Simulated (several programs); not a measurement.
## What each method gives for MgSe (rocksalt)

Measured values to be reproduced:
- volume: 20.37 Å³ an atom (from the lattice constants; cubic cell edge; a printed reference work on rock salt and fluorite crystal structures)

MgSe built on the rocksalt prototype, relaxed with r2SCAN in the unnamed code, was computed with several methods. It is cubic, Fm-3m (No. 225); conventional cell a = 5.473 Å, 20.49 Å³ an atom. Mg is surrounded by 6 Se at 2.74 Å; Se is surrounded by 6 Mg at 2.74 Å. The values are computed, spin-unpolarised.

```cif
data_structure
_symmetry_space_group_name_H-M 'P 1'
_symmetry_Int_Tables_number 1
_cell_length_a 3.8697
_cell_length_b 3.8697
_cell_length_c 3.8697
_cell_angle_alpha 60.000
_cell_angle_beta 60.000
_cell_angle_gamma 60.000
_cell_volume 40.97
loop_
_atom_site_label
_atom_site_type_symbol
_atom_site_fract_x
_atom_site_fract_y
_atom_site_fract_z
_atom_site_occupancy
Mg1 Mg 0.00000 0.00000 0.00000 1
Se1 Se 0.50000 0.50000 0.50000 1
```

Gaps and times are for a single point on this cell; volume and bulk modulus come from each method's own relaxation or energy curve at fixed shape. Times are rough, from shared hosts (Arm Neoverse V2; NVIDIA H100 80GB HBM3). A dagger marks a closed or tiny gap in a crystal that DFT finds insulating: a failure of the method or a wrong SCF state. The energy curve of PM7 (MOPAC) is jagged, so its SCF state, and with it the gap, is in doubt. A star marks a curve whose lowest point is an end point. PM6 (MOPAC), PM7 (MOPAC), GFN1-xTB (tblite), GFN2-xTB (tblite) treat a cluster of cells at its zone centre, which samples few k points: where these miss a band edge, the gap comes out too large for that reason alone. Gaps from k meshes are read at a limited set of points (mesh, symmetry points, PBE's band edges), so each method's own least gap may be somewhat smaller. xTB and the PM methods were fitted mostly to molecules, and can miss a solid's gap by electronvolts. Minimal bases can be far off for gaps. Times of the plane-wave ladder aren't listed, since it ran on unlike processors and cards. GLLB-SC's gap includes the derivative discontinuity. G0W0 is at finite bands, cutoff and mesh. d marks a direct gap, i an indirect one (no mark: not told apart), a dash a value that wasn't computed or didn't pass its checks.

```
                               method              kind  gap (eV)  own volume (Å³/atom)  bulk modulus (GPa)  atoms computed  processor time
 light PBE (260 eV and a coarse mesh)  light plane-wave    1.80 i                     –                   –               2          0.62 s
                                  PBE         semilocal    1.80 i                 20.89                  61               2               –
                    GFN1-xTB (tblite)     tight binding     0.00†                 20.63                  58         cluster               –
                               r2SCAN         semilocal    2.48 i                 20.49                  66               2               –
                       PBE/SZV (CP2K)       small basis    0.23 i                22.67*                 51*               2               –
                    GFN2-xTB (tblite)     tight binding     0.14†                     –                   –         cluster               –
                       GLLB-SC (GPAW)   model potential      3.94                     –                   –               2               –
               PBE/single zeta (GPAW)       small basis    1.98 i                     –                   –               2               –
                      PBE/DZVP (CP2K)       small basis    1.68 i                 21.53                  61               2               –
                          PM7 (MOPAC)    semi-empirical      2.57                     –                   –         cluster               –
                          PM6 (MOPAC)    semi-empirical      2.56                     –                   –         cluster               –
G0W0@r2SCAN (180 eV screening cutoff)         many-body      3.35                     –                   –               2               –
   G0W0@PBE (260 eV screening cutoff)         many-body      3.10                     –                   –               2               –
```

Against r2SCAN (2.48 eV) and with closed or daggered gaps left aside, the nearest gap at the points sampled is that of PM6 (MOPAC) (+0.08 eV) and the farthest that of PBE/SZV (CP2K) (-2.25 eV). r2SCAN is only a yardstick of convenience: semilocal gaps usually lie below measured ones, which GLLB-SC and hybrids aim to mend.

Volumes against r2SCAN's: PBE +2.0 %, GFN1-xTB (tblite) +0.7 %, PBE/DZVP (CP2K) +5.1 %.

Comparison with experiment:
- Volume, measured 20.37 Å³ an atom: PBE +2.6 %, GFN1-xTB (tblite) +1.3 %, r2SCAN +0.6 %, PBE/DZVP (CP2K) +5.7 %.
The calculations are for a static lattice; samples hold vibrations, temperature and, in optical gaps, excitons. A measured value is shown where most reports agree with it, and only for the quantities listed.

Spin-orbit coupling is left out.
